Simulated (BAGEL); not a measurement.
**HF/3-21G (density fitting with cc-pvqz-jkfit) run of As2 (SMILES [As]#[As])**

Aim: the energy change on altering one bond length of As2 at HF/3-21G (density fitting with cc-pvqz-jkfit), from 2 runs. 

The calculation is run with BAGEL 1.2.2.

4 further runs of the same task are left out: 4 set aside as unsound or not needed.

**Experimental background.**

The values describe the free arsenic dimer and come from reference works. For the ground state, X ¹Σg⁺, the compiled equilibrium bond length is 2.103 Å [1] and the compiled harmonic frequency ωe is 429.6 cm⁻¹ [1]. Both refer to the minimum of the potential curve, so a computed bond length and harmonic frequency can be set directly beside them.

The dissociation energy is given as 3.96 eV [1], 91 kcal/mol [3] and 91.6 kcal/mol [4], the last being an old compiled value. The three agree to within 1 kcal/mol, but reference works often draw on the same measurements, so this need not be independent confirmation. The energy is that of breaking the whole triple bond, and the separated atoms have to be computed in their spin-polarised quartet ground state.

The first ionisation potential is compiled as 9.69 eV [2]. It is a difference in total energy between cation and molecule, not an orbital energy.

The enthalpy of formation of the gas from the elements is listed as 53.30 kcal/mol at 0 K [5] and 53.1 kcal/mol at 298.15 K [5]. These are old values and later evaluations are lower, so neither is a sound benchmark. The comparison would also test the description of solid arsenic, the reference state, as much as that of the molecule.

Sources

[1] a printed reference work, on molecular orbitals and spectroscopic parameters of dimers
[2] a printed reference work, on ionic radii, ionisation potentials and electron affinities
[3] a printed reference work, on polar covalent bond energies of small molecules
[4] a printed reference work, on covalent bond energies and electronegativity of elements
[5] a printed reference work, on standard thermochemical data for arsenic and barium compounds

The runs below aren't set against these values.

## (1) The structure to begin with

As2: 2 atoms, total charge 0, spin state singlet. SMILES: `[As]#[As]`. The shape is that of a PBE0-D4/def2-TZVP optimisation.

Bond lengths: As1–As2 2.089 Å.

## (2) A single-point energy at HF/3-21G (density fitting with cc-pvqz-jkfit)

File hf.json:

```json
{ "bagel": [

{
  "title": "molecule",
  "basis": "3-21g",
  "df_basis": "cc-pvqz-jkfit",
  "angstrom": true,
  "geometry": [
    { "atom": "As", "xyz": [    0.000000,    0.000000,    0.002480 ] },
    { "atom": "As", "xyz": [    0.000000,    0.000000,    2.091490 ] }
  ]
},
{
  "title": "hf"
},
{
  "title": "print",
  "file": "orbitals.molden",
  "orbitals": true
}

]}
```

Command:

```bash
$ BAGEL_NUM_THREADS=1 BAGEL hf.json > hf.out
```

Log:

```text
* using 1 threads per process

  ===============================================================
  ===============================================================

  *** Geometry ***

  { "atom" : "As", "xyz" : [      0.000000,      0.000000,      0.004687 ] },
  { "atom" : "As", "xyz" : [      0.000000,      0.000000,      3.952343 ] },

  Number of auxiliary basis functions:      436

  Since a DF basis is specified, we compute 2- and 3-index integrals:
    o Being stored without compression. Storage requirement is 0.007 GB

  Number of basis functions:       44
  Number of electrons      :       66

    * METHOD: MOLECULE                             0.13

  *** RHF ***

  === Nuclear Repulsion ===
   275.8598486458

      * DIIS with orbital gradients will be used.

  === RHF iteration (3-21g) ===
      0      -4446.83736479          0.00236927           0.03
      1      -4446.84322461          0.00052293           0.03
      2      -4446.84351585          0.00012671           0.03
      3      -4446.84353675          0.00000933           0.03
      4      -4446.84353686          0.00000104           0.03
      5      -4446.84353686          0.00000008           0.03
      6      -4446.84353686          0.00000001           0.03
      7      -4446.84353686          0.00000000           0.03
    * SCF iteration converged.

    * Permanent dipole moment:
           (    0.000000,     0.000000,    -0.000000) a.u.

    * METHOD: HF                                   0.28

    * METHOD: PRINT                                0.01

  ===============================================================
```

It took 0.54 s on 1 thread of Arm Neoverse V1, shared host.

## (3) The distorted shape

File job.json:

```json
{ "bagel" : [

{
  "title" : "molecule",
  "basis" : "3-21g",
  "df_basis" : "cc-pvqz-jkfit",
  "angstrom" : true,
  "geometry" : [
    { "atom" : "As", "xyz" : [       0.000000,       0.000000,      -0.624210 ] },
    { "atom" : "As", "xyz" : [       0.000000,       0.000000,       2.091490 ] }
  ]
},

{
  "title" : "hf"
},

{
  "title" : "print",
  "file" : "orbitals.molden",
  "orbitals" : true
}

]}
```

Command:

```bash
$ BAGEL_NUM_THREADS=1 BAGEL job.json > job.out
```

Log:

```text
* using 1 threads per process

  ===============================================================
  ===============================================================

  *** Geometry ***

  { "atom" : "As", "xyz" : [      0.000000,      0.000000,     -1.179586 ] },
  { "atom" : "As", "xyz" : [      0.000000,      0.000000,      3.952343 ] },

  Number of auxiliary basis functions:      436

  Since a DF basis is specified, we compute 2- and 3-index integrals:
    o Being stored without compression. Storage requirement is 0.007 GB

  Number of basis functions:       44
  Number of electrons      :       66

    * METHOD: MOLECULE                             0.13

  *** RHF ***

  === Nuclear Repulsion ===
   212.2008993702

      * DIIS with orbital gradients will be used.

  === RHF iteration (3-21g) ===
      0      -4446.74752243          0.00169505           0.04
      1      -4446.75048869          0.00041154           0.04
      2      -4446.75064036          0.00007004           0.04
      3      -4446.75064521          0.00000460           0.04
      4      -4446.75064524          0.00000057           0.04
      5      -4446.75064524          0.00000006           0.04
      6      -4446.75064524          0.00000001           0.04
    * SCF iteration converged.

    * Permanent dipole moment:
           (   -0.000000,    -0.000000,     0.000000) a.u.

    * METHOD: HF                                   0.34

    * METHOD: PRINT                                0.01

  ===============================================================
```

It took 0.6 s on 1 thread of Arm Neoverse V1, shared host.

## (4) Outcome

Level: HF/3-21G (density fitting with cc-pvqz-jkfit).

| quantity | value |
| --- | --- |
| first shape: total energy | -4446.84354 Eh |
| first shape: dipole moment | 0.00 D |
| first shape: HOMO energy | -9.38 eV |
| first shape: LUMO energy | 0.27 eV |
| first shape: HOMO–LUMO gap | 9.64 eV |
| distorted shape: total energy | -4446.75065 Eh |
| distorted shape: dipole moment | 0.00 D |
| distorted shape: HOMO energy | -7.76 eV |
| distorted shape: LUMO energy | -1.15 eV |
| distorted shape: HOMO–LUMO gap | 6.62 eV |
| energy change with the As1–As2 bond stretched from 2.089 to 2.716 Å | 2.528 eV |

What this shows: With the As1–As2 bond stretched from 2.089 to 2.716 Å the energy rises by 2.53 eV (244 kJ/mol). The first shape isn't relaxed at this level, so the change isn't measured from a minimum.
